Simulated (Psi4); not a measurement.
# Li2 (SMILES [Li][Li]): CCSD(T)/aug-cc-pVTZ

What is the energy change on altering one bond length of Li2 at CCSD(T)/aug-cc-pVTZ? 

The results are computed with Psi4 1.11.

1 further run of the same task is left out (it didn't finish).

**What is known from experiment.**

Li₂ (dilithium), free molecule: measured properties

In its X ¹Σg⁺ ground state, gas-phase Li₂ is held together by a single long, weak σ bond formed mainly from the two 2s electrons, and the values that follow, all from reference works, describe that bond and the response of its electrons.

The equilibrium bond length is given as 2.673 Å [10], 2.672 Å [7] and 2.67 Å [9], from spectroscopy. The rotational constant Bₑ is 0.6726 cm⁻¹ [10] or 0.672 cm⁻¹ [9], and a further work gives B as 0.67 cm⁻¹ [11]. Taken with the bond length, these constants correspond to ⁷Li₂; for ⁶Li₂ the same bond length would give a Bₑ about 17% larger.

The harmonic stretching wavenumber is 351.4 cm⁻¹ [9] or, rounded, 351 cm⁻¹ [8]. The 351.3 cm⁻¹ given for the Li–Li stretch [7] is also the harmonic constant, not the observed fundamental, and matches these. The harmonic constant is the one to set beside a calculated harmonic frequency, with the mass of ⁷Li used for both atoms.

The weakness of the bond shows in its dissociation energy. Spectroscopic data give D₀, counted from the ground vibrational level, as 8342 cm⁻¹ [5], or about 100 kJ/mol. Another compiled value is 101.0 ± 1.2 kJ/mol [6], and a third, 105 kJ/mol [4], is somewhat above the usual D₀. For comparison with calculation, D₀ is the best defined of the three, but it already includes the zero-point energy: the depth of the potential well, Dₑ, is larger by about 2 kJ/mol.

Removing one electron from the dimer takes 5.1127 ± 0.0003 eV [2], in agreement with a compiled 5.11 eV [1]. A lower figure of 4.96 eV [3] is an old value, about 0.15 eV below the other two, and is not a sound reference.

The diffuse bonding electrons also make the molecule highly polarizable. The average static dipole polarizability is 34 × 10⁻²⁴ cm³ [12], an older value, to be compared with one third of the trace of the calculated tensor.

Sources

[1] a printed reference work, on ionic radii, ionisation potentials and electron affinities
[2] a printed reference work, on gas-phase ionization energies and ion heats of formation
[3] a printed reference work, on Hartree-Fock wave functions of diatomic molecules
[4] a printed reference work, on bond dissociation and ionization energies of small molecules
[5] a printed reference work, on spectroscopic constants of ground-state diatomic molecules
[6] a printed reference work, on dissociation energies of small intermetallic molecules
[7] a printed reference work, on molecular spectroscopy data for small molecules
[8] a printed reference work, on vibrational spectra of diatomic molecules
[9] a printed reference work, on molecular orbitals and spectroscopic parameters of dimers
[10] a printed reference work, on spectroscopic constants of diatomic molecules
[11] a printed reference work, on rotational energy levels and spectroscopy of linear molecules
[12] a printed reference work, on average electric dipole polarizabilities of molecules

The runs below aren't set against these values.

## (1) The structure to begin with

The species is Li2 (2 atoms), meant as a singlet with charge 0. SMILES: `[Li][Li]`. Geometry: the measured bond length.

Bond lengths: Li1–Li2 2.673 Å.

## (2) The energy at CCSD(T)/aug-cc-pVTZ

Contents of li2.py:

```python
import psi4

psi4.set_memory(1600000000)
psi4.set_num_threads(1)
psi4.core.set_output_file('output.dat', False)

mol = psi4.geometry("""
0 1
Li     0.000000     0.000000     0.000000
Li     0.000000     0.000000     2.672900
symmetry c1
""")

psi4.set_options({
    'basis': 'aug-cc-pVTZ',
    'puream': True,
    'e_convergence': 1e-09,
    'd_convergence': 1e-08,
    'scf_type': 'pk',
    'num_frozen_docc': 0,
})

E, wfn = psi4.energy("ccsd(t)", return_wfn=True)
print(f'ccsd(t) energy: {E:.10f} Eh')
```

Command:

```
$ python li2.py
```

output.dat:

```text
[...]
  Running in c1 symmetry.
[...]
  Nuclear repulsion =    1.781808109555165
[...]
  Multiplicity = 1
[...]
  Nalpha       = 3
  Nbeta        = 3
[...]
    Number of basis functions: 92
[...]
   @RHF iter   1:   -14.86415735167690   -2.27981e-01   6.90176e-04 ADIIS/DIIS
[...]
   @RHF iter   8:   -14.87139408842606   -1.30669e-11   1.54048e-09 DIIS
[...]
    Orbital Energies [Eh]
    ---------------------
    Doubly Occupied:
       1A     -2.453542     2A     -2.453211     3A     -0.181898
    Virtual:
       4A      0.002959     5A      0.012687     6A      0.015280
       7A      0.015280     8A      0.019173     9A      0.025444
      10A      0.025444    11A      0.034421    12A      0.045742
      13A      0.045742    14A      0.047039    15A      0.052623
      16A      0.073176    17A      0.073176    18A      0.104162
      19A      0.112560    20A      0.112560    21A      0.125329
      22A      0.132895    23A      0.132895    24A      0.137532
      25A      0.139896    26A      0.146180    27A      0.146180
[...]
  @RHF Final Energy:   -14.87139408842606
   => Energetics <=
    Nuclear Repulsion Energy =              1.7818081095551650
    One-Electron Energy =                 -23.1291030927612908
    Two-Electron Energy =                   6.4759008947800645
    Total Energy =                        -14.8713940884260616
[...]
 Multipole Moments:
 ------------------------------------------------------------------------------------
     Multipole            Electronic (a.u.)      Nuclear  (a.u.)        Total (a.u.)
 ------------------------------------------------------------------------------------
 L = 1.  Multiply by 2.5417464519 to convert [e a0] to [Debye]
 Dipole X            :         -0.0000000            0.0000000           -0.0000000
 Dipole Y            :          0.0000000            0.0000000            0.0000000
 Dipole Z            :          0.0000000            0.0000000            0.0000000
 Magnitude           :                                                    0.0000000
[...]
      * MP2 total energy                      =  -14.917138991948290
[...]
      * CCSD total energy                     =  -14.931673628912945
[...]
      * CCSD(T) total energy                  =  -14.932009170567326
```

The script printed:

```text
ccsd(t) energy: -14.9320091706 Eh
```

Run time: 42 s. Hardware: 1 thread of Intel Xeon at 2.50GHz (Skylake/Cascade Lake), shared host; peak memory 1.2 GiB.

## (3) The distorted shape at the same level

Contents of calc.py:

```python
import psi4

psi4.set_memory('1600 MB')
psi4.set_num_threads(1)
psi4.set_output_file('psi4.out', False)

molecule = psi4.geometry("""
Li
Li 1 5.8804
symmetry c1
no_reorient
no_com
""")

options = {'puream': True, 'e_convergence': 1e-09, 'd_convergence': 1e-08, 'scf_type': 'pk', 'num_frozen_docc': 0}
psi4.set_options(options)

energy_value = psi4.energy("ccsd(t)/aug-cc-pVTZ")
print('E =', round(energy_value, 9))
```

Command:

```
$ python calc.py
```

psi4.out:

```text
[...]
  Running in c1 symmetry.
[...]
  Nuclear repulsion =    0.809910022452554
[...]
  Multiplicity = 1
[...]
  Nalpha       = 3
  Nbeta        = 3
[...]
    Number of basis functions: 92
[...]
   @RHF iter   1:   -14.81430237087340   -1.77737e-01   2.12538e-04 ADIIS/DIIS
[...]
   @RHF iter   7:   -14.81630557964198   -8.34319e-11   4.02486e-09 DIIS
[...]
    Orbital Energies [Eh]
    ---------------------
    Doubly Occupied:
       1A     -2.510885     2A     -2.510884     3A     -0.138943
    Virtual:
       4A     -0.036284     5A      0.012792     6A      0.013816
       7A      0.013816     8A      0.019597     9A      0.021976
      10A      0.021976    11A      0.031435    12A      0.038940
      13A      0.043453    14A      0.046519    15A      0.046519
      16A      0.055719    17A      0.055719    18A      0.069041
      19A      0.108970    20A      0.108970    21A      0.109831
      22A      0.109831    23A      0.123017    24A      0.123017
      25A      0.125150    26A      0.128173    27A      0.145141
[...]
  @RHF Final Energy:   -14.81630557964198
   => Energetics <=
    Nuclear Repulsion Energy =              0.8099100224525543
    One-Electron Energy =                 -20.9310063851088586
    Two-Electron Energy =                   5.3047907830143277
    Total Energy =                        -14.8163055796419751
[...]
 Multipole Moments:
 ------------------------------------------------------------------------------------
     Multipole            Electronic (a.u.)      Nuclear  (a.u.)        Total (a.u.)
 ------------------------------------------------------------------------------------
 L = 1.  Multiply by 2.5417464519 to convert [e a0] to [Debye]
 Dipole X            :          0.0000000            0.0000000            0.0000000
 Dipole Y            :          0.0000000            0.0000000            0.0000000
 Dipole Z            :          0.0000000            0.0000000            0.0000000
 Magnitude           :                                                    0.0000000
[...]
      * MP2 total energy                      =  -14.867146642583368
[...]
      * CCSD total energy                     =  -14.893184659415519
[...]
      * CCSD(T) total energy                  =  -14.894639161019288
```

On the terminal:

```text
E = -14.894639161
```

Run time: 43 s. Hardware: 1 thread of Intel Xeon at 2.50GHz (Skylake/Cascade Lake), shared host; peak memory 1.2 GiB.

## (4) Summary of results

Level: CCSD(T)/aug-cc-pVTZ.

| quantity | value |
| --- | --- |
| first shape: total energy | -14.93201 Eh |
| first shape: HOMO energy (Hartree–Fock orbitals) | -4.95 eV |
| first shape: LUMO energy (Hartree–Fock orbitals) | 0.08 eV |
| first shape: HOMO–LUMO gap (Hartree–Fock orbitals) | 5.03 eV |
| first shape: correlation energy | -60.6 mEh |
| first shape: (T) correction | -0.34 mEh |
| first shape: T1 diagnostic | 0.011 |
| distorted shape: total energy | -14.89464 Eh |
| distorted shape: HOMO energy (Hartree–Fock orbitals) | -3.78 eV |
| distorted shape: LUMO energy (Hartree–Fock orbitals) | -0.99 eV |
| distorted shape: HOMO–LUMO gap (Hartree–Fock orbitals) | 2.79 eV |
| distorted shape: correlation energy | -78.3 mEh |
| distorted shape: (T) correction | -1.45 mEh |
| distorted shape: T1 diagnostic | 0.066 |
| energy change with the Li1–Li2 bond stretched from 2.673 to 5.880 Å | 1.017 eV |

What this shows: One bond (distorted shape) is far stretched, which a spin-restricted single reference describes badly; perturbation theory on it can break down and give far too much correlation. With the Li1–Li2 bond stretched from 2.673 to 5.880 Å the energy rises by 1.02 eV (98 kJ/mol). The first shape isn't relaxed at this level, so the change isn't measured from a minimum. A restricted reference can't describe the breaking bond well at this length. The triples (first shape) make up 0.6 % of the correlation energy. The T1 diagnostic (distorted shape) of 0.066 is above the customary mark for such species, so a single reference may not serve. The triples (distorted shape) make up 1.9 % of the correlation energy.
